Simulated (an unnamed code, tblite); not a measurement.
Computed vertical ionisation energy of Fe(CO)5 (FeC₅O₅). Total charge 0; singlet. The ion is a doublet. Geometry: r2SCAN-D4/def2-SVP. The unnamed code on 4 threads of Intel Xeon 6975P-C on a shared host (xTB through tblite); times are rough and summed over both states.

| atom | x (Å) | y (Å) | z (Å) |
| --- | --- | --- | --- |
| Fe1 | 0.000 | 0.000 | 0.000 |
| C2 | 0.455 | 1.676 | 0.462 |
| O3 | 0.745 | 2.745 | 0.756 |
| C4 | -0.454 | -1.676 | -0.463 |
| O5 | -0.744 | -2.745 | -0.758 |
| C6 | -1.730 | 0.464 | 0.018 |
| O7 | -2.841 | 0.762 | 0.030 |
| C8 | 0.775 | -0.622 | 1.490 |
| O9 | 1.273 | -1.021 | 2.447 |
| C10 | 0.954 | 0.157 | -1.508 |
| O11 | 1.567 | 0.259 | -2.476 |

The xTB rows come from tblite.

Question: Estimate what each level gives, at what cost, and how far from experiment: GFN2-xTB; GFN1-xTB; PBE-D4/def2-TZVP; r2SCAN-D4/def2-TZVP; PBE0-D4/def2-TZVP.

Answer: 
```tsv
level	wall time	ionisation energy (eV)	computed − measured (eV)
GFN2-xTB	-	13.80	5.20
GFN1-xTB	-	14.93	6.33
PBE-D4/def2-TZVP	21 s	8.98	0.38
r2SCAN-D4/def2-TZVP	33 s	8.91	0.31
PBE0-D4/def2-TZVP (with forces)	56 s	8.66	0.06
```

Experiment: gas-phase ionisation energy of Fe(CO)5 (FeC₅O₅), 8.60 eV (first metal d band, e'). Source: a printed reference work on photoelectron and core-level spectra of metal carbonyls, original work of 1969. Closest: PBE0-D4/def2-TZVP. Raw xTB energies of ions are shifted by several eV. The computed values are electronic, without zero-point energy.
